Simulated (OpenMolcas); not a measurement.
**CF4 (tetrafluoromethane): mPW1PW91/6-311++G(2d,2p)**

What is the vertical ionisation energy of CF4 (tetrafluoromethane) at mPW1PW91/6-311++G(2d,2p)? 

The results are computed with OpenMolcas 26.06.

**What is known from experiment.**

Reference works give the enthalpy of formation of the gas from the elements as −933.03 kJ/mol under standard conditions [1] and as −933.2 kJ/mol [2]; a compiled value for 0 K is −927.9 kJ/mol [3]. The last is the closest to a calculated reaction energy, but it still contains zero-point motion. That of the molecule amounts to roughly 45 kJ/mol and is offset only in part by that of the elements.

The mean static polarisability, from the dielectric constant, is compiled as 4.270 × 10⁻⁴⁰ C² m² J⁻¹ [5]. A compiled polarisability volume of 38.38 × 10⁻²⁵ cm³ [6] is the same quantity in other units, and the two agree. A dielectric measurement also takes in the vibrational polarisation, which is large for the strongly polar C–F bonds, so a purely electronic polarisability at fixed nuclei lies lower.

The compiled proton affinity is 529.3 kJ/mol [4]. X-ray photoelectron spectroscopy of the free molecule gave a C 1s binding energy of 301.8 ± 0.2 eV, a compiled value from work of 1970 [7].

Two values are less secure. The compiled F 1s binding energy, 695.0 ± 0.2 eV by the same technique [7], is an old one and lies somewhat below later determinations. The first ionisation energy is compiled as 16.0 eV [8], but CF₄⁺ dissociates promptly to CF₃⁺ and F, so this figure is unsuitable for comparison with an adiabatic energy.

Sources

[1] a printed reference work, on standard thermodynamic data of inorganic and organic substances
[2] a printed reference work, on thermochemical and physical properties of inorganic compounds
[3] a printed reference work, on standard thermodynamic properties of substances
[4] a printed reference work, on gas-phase proton affinities of small molecules
[5] a printed reference work, on molecular polarisabilities and hyperpolarisabilities of small molecules
[6] a printed reference work, on physical properties of adsorbate gases and vapors
[7] a printed reference work, on core-level binding energies of small gas molecules
[8] a printed reference work, on ionization and energy loss in detector gases

The runs below aren't set against these values.

**1. Starting point**

CF4: 5 atoms, total charge 0, spin state singlet. As SMILES, `FC(F)(F)F`. The coordinates come from a PBE0-D4/def2-TZVP relaxation.

Bond lengths: F1–C2 1.318 Å, C2–F3 1.318 Å, C2–F4 1.318 Å, C2–F5 1.318 Å. Angles: F1–C2–F3 109.5°, F1–C2–F4 109.5°, F1–C2–F5 109.5°, F3–C2–F4 109.5°, F3–C2–F5 109.5°, F4–C2–F5 109.5°.

**2. The energy at mPW1PW91/6-311++G(2d,2p)**

Contents of input.xyz:

```xyz
5

F     -0.850100     0.025300     0.989500
C      0.010000    -0.014700    -0.008300
F      1.157500    -0.501300     0.420100
F     -0.464000    -0.786000    -0.966200
F      0.196600     1.203000    -0.476700
```

Contents of job.input:

```
&GATEWAY
BasLib = $CurrDir
Coord = input.xyz
Basis = 6-311ppG2d2p
Group = NoSym
&SEWARD
&SCF
KSDFT = HYB_GGA_XC_MPW1PW
PrOrbitals = 0
```

The basis set 6-311++G(2d,2p) is read from a file made from the Basis Set Exchange's data (not shown).

The run is started by

```bash
export MOLCAS_MEM=1860
pymolcas job.input > job.log
```

What it wrote, cut to the lines that bear on the results:

```text
--- Start Module: gateway ---
[...]
--- Stop Module: gateway /rc=_RC_ALL_IS_WELL_ ---
--- Start Module: seward ---
[...]
      Basis functions          135
--- Stop Module: seward /rc=_RC_ALL_IS_WELL_ ---
[...]
--- Start Module: scf ---
[...]
       Convergence after  10 Iterations
[...]
::    Total KS-DFT energy                            -437.5317960040
[...]
      Total spin, S                                     0.0000000000
[...]
      Total electronic charge=   42.000000
      Total            charge=   -0.000000
[...]
      Dipole Moment (debye):
      Origin of the operator (angstrom)=    0.0100   -0.0147   -0.0083
                   X= -2.4327E-05               Y=  4.2230E-04               Z=  2.7429E-04           Total=  5.0415E-04
      Quadrupole Moment (debye*angstrom):
[...]
--- Stop Module: scf /rc=_RC_ALL_IS_WELL_ ---
[...]
```

Run time: 22 s. Hardware: 1 thread of Arm Neoverse V2, shared host; peak memory 1 GiB.

**3. The doublet cation**

input.xyz is that of step 2.

Contents of job.input:

```
* CF4 Kohn-Sham DFT
&GATEWAY
BasLib=$CurrDir
Coord=input.xyz
Basis=6-311ppG2d2p
Group=NoSym
&SEWARD
&SCF
UHF
Charge=1
Spin=2
KSDFT=HYB_GGA_XC_MPW1PW
PrOrbitals=0
```

The basis set 6-311++G(2d,2p) is read from a file made from the Basis Set Exchange's data (not shown).

The run is started by

```bash
export MOLCAS_MEM=1860
pymolcas job.input > job.log
```

What it wrote, cut to the lines that bear on the results:

```text
--- Start Module: gateway ---
[...]
--- Stop Module: gateway /rc=_RC_ALL_IS_WELL_ ---
--- Start Module: seward ---
[...]
      Basis functions          135
--- Stop Module: seward /rc=_RC_ALL_IS_WELL_ ---
[...]
--- Start Module: scf ---
[...]
       Convergence after  42 Iterations
[...]
::    Total KS-DFT energy                            -436.9569807868
[...]
      Total spin, S                                     0.5027398280
[...]
      Total electronic charge=   41.000000
      Total            charge=    1.000000
[...]
      Dipole Moment (debye):
      Origin of the operator (angstrom)=    0.0100   -0.0147   -0.0083
                   X=  1.3227E-04               Y= -9.9877E-04               Z= -4.1360E-04           Total=  1.0891E-03
      Center of Charge (angstrom)
[...]
--- Stop Module: scf /rc=_RC_ALL_IS_WELL_ ---
[...]
```

It took 83 s on 1 thread of Arm Neoverse V2, shared host; peak memory 1 GiB.

**4. Summary of results**

Level: mPW1PW91/6-311++G(2d,2p).

| quantity | value |
| --- | --- |
| singlet CF4: total energy | -437.53180 Eh |
| singlet CF4: dipole moment | 0.00 D |
| singlet CF4: HOMO energy | -12.76 eV |
| singlet CF4: LUMO energy | 0.39 eV |
| singlet CF4: HOMO–LUMO gap | 13.15 eV |
| doublet cation: total energy | -436.95698 Eh |
| doublet cation: HOMO energy (highest over α and β) | -20.89 eV |
| doublet cation: LUMO energy (lowest over α and β) | -18.56 eV |
| doublet cation: ⟨S²⟩ | 0.755 |
| vertical ionisation energy (to the doublet cation) | 15.642 eV |

**Reading.** Removing an electron at fixed nuclei costs 15.64 eV (1509 kJ/mol). The negative HOMO energy of the first species, 12.76 eV, lies 2.88 eV below that difference.
